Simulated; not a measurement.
# SOF2 (thionyl fluoride) at 5 levels

Wanted: a comparison of 5 runs (HF/STO-3G, UHF/STO-3G, wB97X/STO-3G, BCCD(T)/STO-3G, UCCSD(T)/STO-3G) of SOF2 (thionyl fluoride). 

Program for the calculation: unnamed code.

70 further runs of the same task are left out: 9 that didn't finish, 61 set aside as unsound or not needed.

**What is known from experiment.**

Rotational spectroscopy of the gas gives, in the A-reduction, $A = 8614.8$ MHz, $B = 8356.95$ MHz and $C = 4952.94$ MHz, as compiled in a reference work [4]. These constants include vibrational averaging, which usually leaves them a few tenths of a percent below those of the static equilibrium structure. That difference far exceeds the last digits quoted, so a calculation without vibrational corrections should not be judged by them.

The molecule is pyramidal, with sulfur at the apex. Compiled bond lengths are $141.2$ pm for S–O [1] and $1.585 \pm 0.005$ Å for S–F [2]. The F–S–O angle is $106.8^\circ$ [1] and the F–S–F angle $92.8 \pm 1^\circ$ [2]. A rigid molecule built from these four values, with the most abundant isotopes, reproduces the three rotational constants to roughly $0.1\,\%$. This shows that the figures are mutually consistent, but not that they are independent.

The total dipole moment is $1.63$ D, also a compiled value [3]. By symmetry it lies in the mirror plane that contains the S–O bond.

The F 1s binding energy depends most on an outside calibration. Gas-phase photoelectron spectroscopy with Mg K$\alpha$ radiation puts it at $693.6$ eV, on a scale where F 1s of CHF$_3$ lies at $694.4$ eV [5]. Any revision of that reference moves the value equally. A Hartree–Fock orbital energy omits the relaxation around the core hole and so overestimates the binding energy.

Sources

[1] a printed reference work, on bond angles and electron pair repulsion in molecules
[2] a printed reference work, on bond lengths and angles of inorganic molecules
[3] a printed reference work, on dielectric and dipole properties of inorganic substances
[4] a printed reference work, on rotational and centrifugal distortion constants of asymmetric rotors
[5] a printed reference work, on fluorine core-level binding energies from photoelectron spectroscopy

The runs below aren't set against these values.

## (1) The molecule

SOF2 has 4 atoms, charge 0, and is taken as a singlet. SMILES: `O=S(F)F`. The F3–S2 distance was set to 1.985 Å, away from the relaxed value.

Bond lengths: O1–S2 1.419 Å, S2–F4 1.588 Å. Angles: O1–S2–F4 106.4°.

## (2) The energy at HF/STO-3G (run 1)

Input file run.yaml:

```yaml
crystal:
  periodic: [false, false, false]
  atoms:
    - {symbol: O, position_ang: [1.175703, -0.241036, -1.079332]}
    - {symbol: S, position_ang: [0.092003, -0.733836, -0.307232]}
    - {symbol: F, position_ang: [-1.124400, 0.804200, 0.000400]}
    - {symbol: F, position_ang: [0.586603, -0.752236, 1.201568]}
basis:
  gaussian: {orbitals: STO-3G}
hamiltonian: {xc: hf}
accuracy: high
```

The run is started by

```console
$ dft run run.yaml --threads 1 --pin off --max-ram 2610MiB --events-out events.jsonl --progress --plain --runs-dir runs
```

The log of the run:

```text
Warning: RAYON_NUM_THREADS=1 ignored (pool sized by the plan → 1); use --threads N
Functional definition: HF
  name "HF"
  exchange = exact_x
  correlation = 0
455 factors; integrals over basis functions are off by at most 2.8e-8 eV
mean field evaluation 1: about -18028.4801 eV, gradient 3.6e1 eV
mean field evaluation 2: about -18028.6180 eV, gradient 3.6e1 eV
mean field evaluation 4: about -18035.6883 eV, gradient 2.4e0 eV
mean field evaluation 8: about -18035.7473 eV, gradient 5.8e-2 eV
mean field -18035.73714241 eV, -662.8011149220 hartree, gradient 1.8e-8 eV, S^2 0.000000; 0 other end points of the search recorded, 0 dependent functions left out
reference -18035.73714241 eV, -662.8011149220 hartree; 21, 21 occupied and 3, 3 virtual orbitals, 455 factors
Total energy: -18035.73714241 eV, -662.8011149220 hartree
```

It took 0.16 s on 1 thread of Arm Neoverse V1, shared host.

## (3) A single-point energy at UHF/STO-3G (run 2)

Input file in.yaml:

```yaml
crystal:
  periodic: [false, false, false]
  atoms:
    - symbol: O
      position_ang: [1.175703, -0.241036, -1.079332]
    - symbol: S
      position_ang: [0.092003, -0.733836, -0.307232]
    - symbol: F
      position_ang: [-1.124400, 0.804200, 0.000400]
    - symbol: F
      position_ang: [0.586603, -0.752236, 1.201568]
basis:
  gaussian: {orbitals: STO-3G}
magnetization: {spin_polarized: true}
hamiltonian: {xc: hf}
accuracy: high
```

The run is started by

```console
$ dft run in.yaml --threads 1 --pin off --max-ram 2610MiB --events-out events.jsonl --progress --plain --runs-dir runs
```

The log of the run:

```text
Warning: RAYON_NUM_THREADS=1 ignored (pool sized by the plan → 1); use --threads N
[... 4 set-up lines as earlier in the session ...]
455 factors; integrals over basis functions are off by at most 2.8e-8 eV
mean field evaluation 1: about -18028.4801 eV, gradient 2.5e1 eV
mean field evaluation 2: about -18028.6180 eV, gradient 2.5e1 eV
mean field evaluation 4: about -18035.6788 eV, gradient 1.7e0 eV
mean field evaluation 8: about -18035.7368 eV, gradient 1.1e-1 eV
mean field evaluation 16: about -18037.8702 eV, gradient 6.3e-5 eV
mean field evaluation 32: about -18031.0565 eV, gradient 2.1e1 eV
mean field evaluation 64: about -18028.6200 eV, gradient 2.5e1 eV
mean field -18037.87019689 eV, -662.8795032280 hartree, gradient 2.1e-8 eV, S^2 0.879566; 4 other end points of the search recorded, 0 dependent functions left out
reference -18037.87019689 eV, -662.8795032280 hartree; 21, 21 occupied and 3, 3 virtual orbitals, 455 factors
Total energy: -18037.87019689 eV, -662.8795032280 hartree
```

Wall time 0.73 s (1 thread of Arm Neoverse V1, shared host).

Runs 3 to 4 aren't shown in full; the table further down has their settings and results.

## (4) The energy at UCCSD(T)/STO-3G (run 5)

Input file job.yaml:

```yaml
basis:
  gaussian:
    orbitals: STO-3G
crystal:
  periodic: [false, false, false]
  atoms:
    - symbol: O
      position_ang: [1.175703, -0.241036, -1.079332]
    - symbol: S
      position_ang: [0.092003, -0.733836, -0.307232]
    - symbol: F
      position_ang: [-1.124400, 0.804200, 0.000400]
    - symbol: F
      position_ang: [0.586603, -0.752236, 1.201568]
magnetization:
  spin_polarized: true
correlation:
  method: ccsd_t
  frozen_orbitals: {F: 1, O: 1, S: 5}
accuracy: high
scf:
  omitted_lower_state_checks: [cluster_reference, increment]
```

The run is started by

```console
$ dft run job.yaml --threads 1 --pin off --max-ram 2610MiB --events-out events.jsonl --progress --plain --runs-dir runs
```

The log of the run:

```text
Warning: RAYON_NUM_THREADS=1 ignored (pool sized by the plan → 1); use --threads N
[... 13 lines left out ...]
8 core orbitals not correlated: weight in the atoms' cores, before any rotation towards them, 1.000 or more for the frozen orbitals, at most 0.000 for the correlated occupied ones
[... 53 lines left out ...]
Total energy: -18041.40071949 eV, -663.0092475407 hartree
Checks for a lower state left out: cluster_reference, increment
```

It took 1.2 s on 1 thread of Arm Neoverse V1, shared host.

## (5) All runs side by side

| run | level | frozen core orbitals | energy (Eh) | wall time |
| --- | --- | --- | --- | --- |
| 1 | HF/STO-3G | – | -662.801115 | 0.16 s |
| 2 | UHF/STO-3G | – | -662.879503 | 0.73 s |
| 3 | wB97X/STO-3G | – | -664.474203 | 6 s |
| 4 | BCCD(T)/STO-3G | 8 | -663.016654 | 0.4 s |
| 5 | UCCSD(T)/STO-3G | 8 | -663.009248 | 1.2 s |

## (6) Summary of results

| quantity | value |
| --- | --- |
| run 5: total energy | -663.00925 Eh |
| run 5: correlation energy (8 core orbitals frozen) | -129.7 mEh |
| run 5: (T) correction | -9.41 mEh |
| run 5: ⟨S²⟩ of the reference determinant | 0.880 |
| run 5: T1 diagnostic | 0.055 |

Below the UHF energy at the same shape and in the same basis (STO-3G): BCCD(T) -137.2 mEh; UCCSD(T) -129.7 mEh. Some of these start from another determinant than that one, so these aren't their correlation energies. In run 4 the log says that unrestricted orbitals would lower the reference, so the values rest on an unstable closed-shell determinant (other closed-shell runs at this shape may share the fault). In runs 1, 2, 3, 4, 5 the basis is minimal, so the values are rough. Spin contamination of the reference: run 2 ⟨S²⟩ = 0.88, run 5 ⟨S²⟩ = 0.88. Where it is this large, the reference is a mixture of spin states, and values that rest on it are in doubt. All runs together took 8.5 s, the longest 6 s.
